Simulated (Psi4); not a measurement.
**F2 (fluorine) at BLYP/cc-pVTZ**

What is the vertical ionisation energy of F2 (fluorine) at BLYP/cc-pVTZ? 

Program for the calculation: Psi4 1.11.

4 further runs of the same task are left out: 4 that didn't finish.

**What is known from experiment.**

The values below, for gaseous F₂ in its electronic ground state, are compiled in reference works and serve as a guide rather than as fine tests. The bond dissociation energy is given as 37.8 kcal/mol at 298 K [1], 156 kJ/mol [3] and 1.66 eV [2]. The last exceeds the usual zero-kelvin value of 1.60 eV by about the zero-point energy. A static calculation without spin–orbit coupling gives a well deeper than the zero-kelvin dissociation energy by about 0.09 eV: some 0.06 eV is zero-point energy, and 0.03 eV comes from the spin–orbit lowering of the two separated atoms. The dissociation enthalpy at 298 K lies about 0.04 eV above the zero-kelvin value.

The equilibrium bond length is 1.4119 Å from Raman spectroscopy [4], also listed as 1.41 Å [2]. An old value of 1.435 Å [5] is too long. The rotational constant, 0.89 cm⁻¹ [9], agrees with the shorter distance; the longer one would give about 0.86 cm⁻¹.

For the stretching vibration, the harmonic constant is 916.6 cm⁻¹ [2], and this is the number to set beside a harmonic calculation. An older value of 892 cm⁻¹ [8] lies near the observed fundamental, which anharmonicity places some 20 cm⁻¹ below the harmonic constant.

The first ionisation energy is 15.686 eV [2] or, rounded, 15.7 eV [6]; an old value of 15.83 eV [7] is high against the usual 15.7 eV. The electron affinity is 2.96 eV [10], an older value slightly below the usual 3.0–3.1 eV. It is to be compared with a calculation in which the anion is relaxed to its own, much longer bond length. The polarizability volume is 1.3 Å³ [11], a rounded older value.

Sources

[1] a printed reference work, on bond dissociation energies of gaseous molecules
[2] a printed reference work, on atomic polarizabilities and spectroscopic constants of diatomic molecules
[3] a printed reference work, on preparation and properties of halogen fluorides
[4] a printed reference work, on bond lengths and angles of gas-phase inorganic molecules
[5] a printed reference work, on semiempirical orbital calculations compared with observed diatomic molecules
[6] a printed reference work, on Hartree-Fock wave functions of diatomic molecules
[7] a printed reference work, on ionisation energies of atoms and small molecules
[8] a printed reference work, on real-space finite-difference calculations of diatomic molecules
[9] a printed reference work, on rotational energy levels and spectroscopy of linear molecules
[10] a printed reference work, on molecular dipole moments, polarizabilities and electron affinities
[11] a printed reference work, on intermolecular forces, dipole moments and molecular polarizabilities

This is context; the session makes no direct comparison.

## 1. The structure to begin with

The species is F2 (2 atoms), meant as a singlet with charge 0. SMILES: `FF`. Geometry: relaxed at PBE0-D4/def2-TZVP.

Bond lengths: F1–F2 1.376 Å.

## 2. The energy at BLYP/cc-pVTZ

File input.json:

```json
{
 "schema_name": "qcschema_input",
 "schema_version": 1,
 "molecule": {
  "schema_name": "qcschema_molecule",
  "schema_version": 2,
  "symbols": ["F", "F"],
  "geometry": [-1.10341108, 0.40137783, -0.55746921, 1.10341108, -0.40137783, 0.55746921],
  "molecular_charge": 0,
  "molecular_multiplicity": 1,
  "fix_symmetry": "c1",
  "fix_com": true,
  "fix_orientation": true
 },
 "driver": "energy",
 "model": {
  "method": "blyp",
  "basis": "cc-pVTZ"
 },
 "keywords": {
  "puream": true,
  "e_convergence": 1e-09,
  "d_convergence": 1e-08,
  "scf_type": "pk",
  "dft_radial_points": 99,
  "dft_spherical_points": 590,
  "scf_properties": ["DIPOLE", "QUADRUPOLE", "WIBERG_LOWDIN_INDICES"]
 }
}
```

Command:

```
psi4 --qcschema input.json -n 1 --memory 1600MB
```

stdout:

```text
[...]
  Running in c1 symmetry.
[...]
  Nuclear repulsion =   31.159450805153512
[...]
  Multiplicity = 1
[...]
  Nalpha       = 9
  Nbeta        = 9
[...]
    Number of basis functions: 60
[...]
   @RKS iter   1:  -199.57082861936033   -1.84120e-01   4.12391e-03 ADIIS/DIIS
[...]
   @RKS iter   7:  -199.58431794027967   -3.97904e-12   2.70900e-09 DIIS
[...]
    Orbital Energies [Eh]
    ---------------------
    Doubly Occupied:
       1A    -24.381323     2A    -24.381312     3A     -1.248863
       4A     -0.991090     5A     -0.556001     6A     -0.467140
       7A     -0.467140     8A     -0.330168     9A     -0.330168
[...]
  @RKS Final Energy:  -199.58431794027967
   => Energetics <=
    Nuclear Repulsion Energy =             31.1594508051535115
    One-Electron Energy =                -340.2619937537465944
    Two-Electron Energy =                 130.2958649045742163
    DFT Exchange-Correlation Energy =     -20.7776398962608440
    Empirical Dispersion Energy =           0.0000000000000000
    VV10 Nonlocal Energy =                  0.0000000000000000
    Total Energy =                       -199.5843179402796750
[...]
 Multipole Moments:
 ------------------------------------------------------------------------------------
     Multipole            Electronic (a.u.)      Nuclear  (a.u.)        Total (a.u.)
 ------------------------------------------------------------------------------------
 L = 1.  Multiply by 2.5417464519 to convert [e a0] to [Debye]
 Dipole X            :         -0.0000000            0.0000000           -0.0000000
 Dipole Y            :          0.0000000            0.0000000            0.0000000
 Dipole Z            :         -0.0000000            0.0000000           -0.0000000
 Magnitude           :                                                    0.0000000
 L = 2.  Multiply by 1.3450342976 to convert [e a0^2] to [Debye ang]
 Quadrupole XX       :        -28.6304279           21.9152882           -6.7151397
 Quadrupole XY       :          7.8226709           -7.9719254           -0.1492545
[...]
```

The result, in JSON:

```text
{
 "driver": "energy",
 "model": {
  "method": "blyp",
  "basis": "cc-pVTZ"
 },
 "success": true,
 "return_result": -199.58431794027967,
 "properties": {
  "calcinfo_nbasis": 60,
  "calcinfo_nmo": 60,
  "calcinfo_nalpha": 9,
  "calcinfo_nbeta": 9,
  "calcinfo_natom": 2,
  "nuclear_repulsion_energy": 31.15945080515351,
  "return_energy": -199.58431794027967,
  "scf_one_electron_energy": -340.2619937537466,
  "scf_two_electron_energy": 130.29586490457422,
  "scf_xc_energy": -20.777639896260844,
  "scf_dipole_moment": [-2.3688828676426965e-12, 8.577860644010116e-13, -1.2053691378355325e-12],
  "scf_total_energy": -199.58431794027967,
  "scf_iterations": 7
 }
}
```

Wall time 4.2 s (1 thread of Intel Xeon Platinum 8259CL at 2.50GHz (Skylake/Cascade Lake), shared host); peak memory 0.43 GiB.

## 3. The doublet cation

File job.dat:

```
memory 1.6 GB

molecule molecule1 {
  1 2
  F
  F 1 R2

  R2 = 1.375613
  symmetry c1
}

set globals {
  reference            uks
  puream               true
  e_convergence        1e-09
  d_convergence        1e-08
  scf_type             pk
  dft_radial_points    99
  dft_spherical_points 590
  maxiter              100
}

e_tot = energy("blyp/cc-pVTZ")
print_variables()
```

Command:

```
psi4 job.dat job.out -n 1
```

job.out:

```text
[...]
  Running in c1 symmetry.
[...]
  Nuclear repulsion =   31.159456957930765
[...]
  Multiplicity = 2
[...]
  Nalpha       = 9
  Nbeta        = 8
[...]
    Number of basis functions: 60
[...]
   @UKS iter   1:  -198.97675179532021    4.09957e-01   6.65780e-03 ADIIS/DIIS
[...]
   @UKS iter   8:  -199.02914937577685   -3.41061e-12   2.33957e-09 DIIS
[...]
   @S^2 Observed:                7.514218081E-01
[...]
    Orbital Energies [Eh]
    ---------------------
    Alpha Occupied:
       1A    -24.938526     2A    -24.938514     3A     -1.754073
       4A     -1.494563     5A     -1.041281     6A     -0.988055
       7A     -0.940388     8A     -0.863581     9A     -0.811730
    Alpha Virtual:
      10A     -0.670974    11A      0.210606    12A      0.222283
      13A      0.233588    14A      0.348218    15A      0.368366
      16A      0.388000    17A      0.437594    18A      1.003033
      19A      1.074668    20A      1.100092    21A      1.271308
      22A      1.271753    23A      1.512604    24A      1.512898
      25A      1.548983    26A      1.981629    27A      2.011131
[...]
  @UKS Final Energy:  -199.02914937577685
   => Energetics <=
    Nuclear Repulsion Energy =             31.1594569579307645
    One-Electron Energy =                -331.3536691822660032
    Two-Electron Energy =                 121.4314074701213428
    DFT Exchange-Correlation Energy =     -20.2663446215629790
    Empirical Dispersion Energy =           0.0000000000000000
    VV10 Nonlocal Energy =                  0.0000000000000000
    Total Energy =                       -199.0291493757768535
[...]
 Multipole Moments:
 ------------------------------------------------------------------------------------
     Multipole            Electronic (a.u.)      Nuclear  (a.u.)        Total (a.u.)
 ------------------------------------------------------------------------------------
 L = 1.  Multiply by 2.5417464519 to convert [e a0] to [Debye]
 Dipole X            :          0.0000000            0.0000000            0.0000000
 Dipole Y            :          0.0000000            0.0000000            0.0000000
 Dipole Z            :         -0.0000001            0.0000000           -0.0000001
 Magnitude           :                                                    0.0000001
[...]
```

Wall time 5.7 s (1 thread of Intel Xeon Platinum 8259CL at 2.50GHz (Skylake/Cascade Lake), shared host); peak memory 0.44 GiB.

## 4. Results

Level: BLYP/cc-pVTZ.

| quantity | value |
| --- | --- |
| singlet F2: total energy | -199.58432 Eh |
| singlet F2: dipole moment | 0.00 D |
| singlet F2: HOMO energy | -8.98 eV |
| singlet F2: LUMO energy | -4.76 eV |
| singlet F2: HOMO–LUMO gap | 4.22 eV |
| doublet cation: total energy | -199.02915 Eh |
| doublet cation: HOMO energy (highest over α and β) | -21.66 eV |
| doublet cation: LUMO energy (lowest over α and β) | -21.29 eV |
| doublet cation: ⟨S²⟩ | 0.751 |
| vertical ionisation energy (to the doublet cation) | 15.107 eV |

What this shows: Removing an electron at fixed nuclei costs 15.11 eV (348 kcal/mol). −ε(HOMO) before ionisation, 8.98 eV, is 6.12 eV below this ionisation energy.
